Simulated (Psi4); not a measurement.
# GeCl2 (SMILES [Cl][Ge][Cl]): B3LYP/aug-cc-pVDZ

What is the vertical electron affinity of GeCl2 at B3LYP/aug-cc-pVDZ? 

The results are computed with Psi4 1.11.

1 further run of the same task is left out (set aside as unsound or not needed).

**What is known from experiment.**

The values below come from reference works and concern the single bent molecule, in the gas except where a matrix is named.

Gas electron diffraction gives a Ge–Cl bond length of 2.183 Å and a Cl–Ge–Cl angle of 100.3° [2]. Both are thermal averages. Vibrational averaging makes the diffraction distance longer than the equilibrium distance r_e, by roughly 0.01 Å here, so it does not allow a direct test of r_e at the level of thousandths of an ångström.

For the ¹A₁ ground state in the gas, the symmetric stretch ν₁ is 391 cm⁻¹ and the bend ν₂ is 159 cm⁻¹ [3]. Raman spectra of the molecule isolated in solid N₂ at 5 K give ν₁ = 390 cm⁻¹ and ν₃ = 362 cm⁻¹ [4]. The ν₃ value thus belongs to a molecule perturbed by its host and is a looser guide to the free one.

The origin T₀₀ of the transition from ¹A₁ to the triplet ³B₁ lies at 22315.0 cm⁻¹ [3]. It connects vibrational ground levels, so its counterpart is an adiabatic singlet–triplet separation with zero-point energies included, not a vertical excitation.

The enthalpy of formation of the gas from the elements at 298 K is −171 ± 5 kJ/mol [1], which allows a check on energies only to within that margin.

Sources

[1] a printed reference work, on enthalpies of formation of free radicals
[2] a printed reference work, on gas-phase molecular structures, bond lengths and angles
[3] a printed reference work, on spectroscopy of triatomic heavy carbene analogs
[4] a printed reference work, on Raman vibrational frequencies of matrix-isolated small molecules

The runs below aren't set against these values.

## (1) Starting point

The species is GeCl2 (3 atoms), meant as a singlet with charge 0. As SMILES, `[Cl][Ge][Cl]`. The shape comes from GFN2-xTB, which is rough for such elements, and wasn't checked as a minimum.

Bond lengths: Ge1–Cl2 2.162 Å, Ge1–Cl3 2.162 Å. Angles: Cl2–Ge1–Cl3 99.5°.

## (2) Energy and forces at B3LYP/aug-cc-pVDZ

cl2ge.inp

```
memory 1600 MB

molecule {
  0 1
  Ge     0.004890    -0.007110    -0.931180
  Cl     1.647840    -0.018820     0.474730
  Cl    -1.652730     0.025930     0.456450
  symmetry c1
  no_reorient
  no_com
}

set globals {
  basis aug-cc-pVDZ
  puream true
  e_convergence 1e-09
  d_convergence 1e-08
  scf_type pk
  dft_radial_points 99
  dft_spherical_points 590
}

e, wfn = gradient("b3lyp", return_wfn=True)
```

Run with:

```
$ psi4 -n 1 cl2ge.inp cl2ge.out
```

cl2ge.out (excerpt; [...] marks lines left out):

```text
[...]
  Running in c1 symmetry.
[...]
  Nuclear repulsion =  312.606017933749115
[...]
  Multiplicity = 1
[...]
  Nalpha       = 33
  Nbeta        = 33
[...]
    Number of basis functions: 90
[...]
   @RKS iter   1: -2996.98292677010386   -3.13735e+00   1.20978e-02 ADIIS/DIIS
[...]
   @RKS iter  12: -2997.55066157545934   -9.09495e-13   5.03857e-10 DIIS
[...]
    Orbital Energies [Eh]
    ---------------------
    Doubly Occupied:
       1A   -398.851468     2A   -101.547484     3A   -101.547430
       4A    -49.890960     5A    -44.413868     6A    -44.412503
       7A    -44.411881     8A     -9.466708     9A     -9.466647
      10A     -7.225613    11A     -7.225552    12A     -7.222043
      13A     -7.221982    14A     -7.220164    15A     -7.220104
      16A     -6.304714    17A     -4.477676    18A     -4.474031
      19A     -4.470950    20A     -1.294761    21A     -1.293269
      22A     -1.290812    23A     -1.290688    24A     -1.287571
      25A     -0.844572    26A     -0.817830    27A     -0.530688
      28A     -0.401411    29A     -0.367001    30A     -0.362809
      31A     -0.335801    32A     -0.320658    33A     -0.292904
[...]
  @RKS Final Energy: -2997.55066157545934
   => Energetics <=
    Nuclear Repulsion Energy =            312.6060179337491149
    One-Electron Energy =               -4787.6925318490393693
    Two-Electron Energy =                1586.6490758791680946
    DFT Exchange-Correlation Energy =    -109.1132235393368006
    Empirical Dispersion Energy =           0.0000000000000000
    VV10 Nonlocal Energy =                  0.0000000000000000
    Total Energy =                      -2997.5506615754593440
[...]
 Multipole Moments:
 ------------------------------------------------------------------------------------
     Multipole            Electronic (a.u.)      Nuclear  (a.u.)        Total (a.u.)
 ------------------------------------------------------------------------------------
 L = 1.  Multiply by 2.5417464519 to convert [e a0] to [Debye]
 Dipole X            :         -0.1353759            0.1386114            0.0032355
 Dipole Y            :          0.1957269           -0.2015393           -0.0058124
 Dipole Z            :         25.6325207          -26.3951276           -0.7626069
 Magnitude           :                                                    0.7626359
[...]
  -Total Gradient:
     Atom            X                  Y                   Z
    ------   -----------------  -----------------  -----------------
       1       -0.000213829884     0.000184557348     0.024014800104
       2       -0.016278071765     0.000130256728    -0.012047456881
       3        0.016491806614    -0.000314607576    -0.011940213554
[...]
```

Wall time 88 s (1 thread of Intel Xeon 6975P-C (Granite Rapids), shared host); peak memory 0.92 GiB.

## (3) The doublet anion: a single-point energy at UB3LYP/aug-cc-pVDZ

calc.py

```python
import psi4

psi4.set_memory('1600 MB')
psi4.set_num_threads(1)
psi4.core.set_output_file('cl2ge.out', False)

geom = psi4.geometry("""
-1 2
Ge     0.004890    -0.007110    -0.931180
Cl     1.647840    -0.018820     0.474730
Cl    -1.652730     0.025930     0.456450
symmetry c1
""")

options = {'reference': 'uks', 'puream': True, 'e_convergence': 1e-09, 'd_convergence': 1e-08, 'scf_type': 'pk', 'dft_radial_points': 99, 'dft_spherical_points': 590, 'maxiter': 200}
psi4.set_options(options)

E, wfn = psi4.energy('b3lyp/aug-cc-pVDZ', return_wfn=True)
psi4.oeprop(wfn, 'MAYER_INDICES', 'DIPOLE', 'QUADRUPOLE', title='B3LYP')
print('E =', round(E, 9))
```

Run with:

```
$ python calc.py
```

cl2ge.out (excerpt; [...] marks lines left out):

```text
[...]
  Running in c1 symmetry.
[...]
  Nuclear repulsion =  312.606017933749115
[...]
  Multiplicity = 2
[...]
  Nalpha       = 34
  Nbeta        = 33
[...]
    Number of basis functions: 90
[...]
   @UKS iter   1: -2996.80542842639898   -2.95985e+00   1.30877e-02 ADIIS/DIIS
[...]
   @UKS iter  12: -2997.59410818351944   -3.36513e-11   8.17163e-09 DIIS
[...]
   @S^2 Observed:                7.531950275E-01
[...]
  @UKS Final Energy: -2997.59410818351944
   => Energetics <=
    Nuclear Repulsion Energy =            312.6060179337491149
    One-Electron Energy =               -4802.5039632547250221
    Two-Electron Energy =                1601.6173010565717050
    DFT Exchange-Correlation Energy =    -109.3134639191152928
    Empirical Dispersion Energy =           0.0000000000000000
    VV10 Nonlocal Energy =                  0.0000000000000000
    Total Energy =                      -2997.5941081835194382
[...]
 Multipole Moments:
 ------------------------------------------------------------------------------------
     Multipole            Electronic (a.u.)      Nuclear  (a.u.)        Total (a.u.)
 ------------------------------------------------------------------------------------
 L = 1.  Multiply by 2.5417464519 to convert [e a0] to [Debye]
 Dipole X            :         -0.0269594            0.0270492            0.0000897
 Dipole Y            :         -5.1880473            5.0515769           -0.1364705
 Dipole Z            :         -0.0000000            0.0000000           -0.0000000
 Magnitude           :                                                    0.1364705
 L = 2.  Multiply by 1.3450342976 to convert [e a0^2] to [Debye ang]
 Quadrupole XX       :       -374.2799289          330.7339073          -43.5460216
 Quadrupole XY       :          1.2360260           -1.2145317            0.0214943
[...]
```

The script printed:

```text
E = -2997.594108184
```

It took 26 s on 1 thread of Intel Xeon 6975P-C (Granite Rapids), shared host; peak memory 0.92 GiB.

## (4) What came out

At B3LYP/aug-cc-pVDZ:

```
                                         quantity           value
                      singlet GeCl2: total energy  -2997.55066 Eh
                     singlet GeCl2: dipole moment          1.94 D
                       singlet GeCl2: HOMO energy        -7.97 eV
                       singlet GeCl2: LUMO energy        -3.31 eV
                     singlet GeCl2: HOMO–LUMO gap         4.66 eV
          singlet GeCl2: largest force on an atom      1.235 eV/Å
                      doublet anion: total energy  -2997.59411 Eh
doublet anion: HOMO energy (highest over α and β)         0.89 eV
 doublet anion: LUMO energy (lowest over α and β)         2.93 eV
                              doublet anion: ⟨S²⟩           0.753
vertical electron affinity (to the doublet anion)        1.182 eV
```

In words: At fixed nuclei the extra electron is bound by 1.18 eV (27 kcal/mol). The largest force (singlet GeCl2) is 1.23 eV/Å: the shape isn't a stationary point for this species at this level. The HOMO (doublet anion) lies at positive energy, 0.89 eV; only total energies tell whether the electron is bound.
